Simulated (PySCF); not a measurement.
**SiH (SMILES [SiH]): U-revPBE/def2-TZVPPD**

Aim: the vertical doublet–quartet gap of SiH at U-revPBE/def2-TZVPPD, from 2 runs. The job is set up through a Python script.

The results are computed with PySCF 2.14.0.

2 further runs of the same task are left out: 2 set aside as unsound or not needed.

**What is known from experiment.**

Silylidyne, SiH: measured properties of the free radical

All values refer to the gas-phase diatomic molecule and, apart from the plasma measurement, describe its ground state. All are taken from reference works.

Electronic spectroscopy gives the rotational constant of the X ²Π state, B_e = 7.500 cm⁻¹ [5]. For ²⁸SiH this constant corresponds to the compiled bond lengths, which are 1.520 Å [2] and 1.521 Å [3].

For the vibration, molecular spectroscopy gives a harmonic wavenumber ω_e of 2045 cm⁻¹ for ²⁸SiH [4], while another compilation has 2041.8 cm⁻¹ [2]. Both are harmonic constants, so they compare directly with a calculated harmonic frequency and not with an anharmonic fundamental.

Laser-induced fluorescence detects the radical in silane or disilane plasmas, where it is excited from X ²Π to A ²Δ at 413 nm [6]. This corresponds to a photon energy of about 3.0 eV.

The compiled dissociation energy D₀ is 3.06 eV [4]. It is counted from the lowest vibrational level, so a well depth calculated without zero-point energy should be larger by roughly 0.13 eV, which far exceeds the last digit quoted.

Compiled thermochemical data give an enthalpy of formation from the elements of 376.6 ± 8.4 kJ/mol at 298 K [1]. That uncertainty, nearly 0.1 eV, limits how closely the value can test a calculated energy.

Sources

[1] a printed reference work, on enthalpies of formation of free radicals
[2] a printed reference work, on ab initio calculations of small molecule properties
[3] a printed reference work, on bond force constants and lengths of diatomic molecules
[4] a printed reference work, on spectroscopic constants of diatomic molecules
[5] a printed reference work, on spectroscopic constants of diatomic molecules
[6] a printed reference work, on laser-induced fluorescence detection of plasma species

This is context; the session makes no direct comparison.

## Step 1: Starting point

The species is SiH (2 atoms), meant as a doublet with charge 0. As SMILES, `[SiH]`. The shape is that of a PBE0-D4/def2-TZVP optimisation.

Bond lengths: Si1–H2 1.532 Å.

## Step 2: The energy at U-revPBE/def2-TZVPPD

File job.py:

```python
# HSi
from pyscf import gto, dft

mol = gto.Mole()
mol.atom = 'Si 0.000000 0.000000 -0.007580; H -0.000000 -0.000000 1.524140'
mol.charge = 0
mol.basis = 'def2-tzvppd'
mol.max_memory = 1860
mol.verbose = 4
mol.spin = 1
mol.build()

calc0 = dft.UKS(mol)
calc0.xc = 'revpbe'
calc0.conv_tol = 1e-10
calc0.grids.level = 5
calc0.kernel()
if not calc0.converged:
    calc0 = calc0.newton().run(calc0.mo_coeff, calc0.mo_occ)

e_tot = calc0.e_tot
print(f'total energy: {e_tot:.8f} hartree')
```

Started as:

```console
$ OMP_NUM_THREADS=1 python job.py
```

Standard output:

```text
PySCF version 2.14.0

[INPUT] num. atoms = 2
[INPUT] num. electrons = 15
[INPUT] charge = 0
[INPUT] spin (= nelec alpha-beta = 2S) = 1
[INPUT] symmetry False subgroup None
[INPUT] Mole.unit = angstrom
[INPUT] Symbol           X                Y                Z      unit          X                Y                Z       unit  Magmom
[INPUT]  1 Si     0.000000000000   0.000000000000  -0.007580000000 AA    0.000000000000   0.000000000000  -0.014324124024 Bohr   0.0
[INPUT]  2 H      0.000000000000   0.000000000000   1.524140000000 AA    0.000000000000   0.000000000000   2.880207175495 Bohr   0.0

nuclear repulsion = 4.83670706975165
number of shells = 23
number of NR pGTOs = 88
number of NR cGTOs = 65
basis = def2-tzvppd
ecp = {}

[... 34 lines left out ...]
[... the frontier-level lines of each cycle are left out ...]
[... 3 lines left out ...]
[... 42 lines left out ...]
converged SCF energy = -289.932912583808  <S^2> = 0.75634401  2S+1 = 2.006334
total energy: -289.93291258 hartree
```

Wall time 4.2 s (1 thread of Arm Neoverse V2, shared host); peak memory 0.31 GiB.

## Step 3: The quartet at the same level

File run.py:

```python
from pyscf import gto, dft

mol = gto.Mole()
mol.atom = 'Si 0.000000 0.000000 -0.007580; H -0.000000 -0.000000 1.524140'
mol.spin = 3
mol.max_memory = 1860
mol.verbose = 3
mol.basis = 'def2-tzvppd'
mol.build()

ks = dft.UKS(mol)
ks.xc = 'revpbe'
ks.grids.level = 5
ks.conv_tol = 1e-10
ks.kernel()
if not ks.converged:
    ks = ks.newton().run(ks.mo_coeff, ks.mo_occ)

e_final = ks.e_tot
print('E(%s) = %.9f' % ('REVPBE', e_final))
```

Started as:

```console
$ OMP_NUM_THREADS=1 python run.py
```

Standard output:

```text
WARN: HOMO -0.136924595385141 >= LUMO -0.254746842100507

WARN: HOMO -0.19255116707855 >= LUMO -0.23208846291933

WARN: HOMO -0.178430428781669 >= LUMO -0.213237095710795

WARN: HOMO -0.178688713803515 >= LUMO -0.209843686424591

WARN: HOMO -0.178334381538315 >= LUMO -0.208275775048914

WARN: HOMO -0.17843245428704 >= LUMO -0.208406737661779

WARN: HOMO -0.178529761015785 >= LUMO -0.208443341495403

WARN: HOMO -0.178501522421368 >= LUMO -0.208408786227018

WARN: HOMO -0.17850894208264 >= LUMO -0.20841805612039

WARN: HOMO -0.178508717280311 >= LUMO -0.208418014848881

WARN: HOMO -0.178508712127083 >= LUMO -0.20841795411302

converged SCF energy = -289.874561975109  <S^2> = 3.7510595  2S+1 = 4.0005297
E(REVPBE) = -289.874561975
```

It took 4.2 s on 1 thread of Arm Neoverse V2, shared host; peak memory 0.31 GiB.

## Step 4: What came out

Level: U-revPBE/def2-TZVPPD.

```
                                        quantity          value
                           doublet: total energy  -289.93291 Eh
                          doublet: dipole moment         0.10 D
     doublet: HOMO energy (highest over α and β)       -4.50 eV
      doublet: LUMO energy (lowest over α and β)       -4.13 eV
                                   doublet: ⟨S²⟩          0.756
                           quartet: total energy  -289.87456 Eh
                          quartet: dipole moment         0.00 D
     quartet: HOMO energy (highest over α and β)       -4.86 eV
                                   quartet: ⟨S²⟩          3.751
vertical energy of the quartet above the doublet       1.588 eV
```

What this shows: At this shape the quartet lies 1.59 eV (37 kcal/mol) above the doublet.
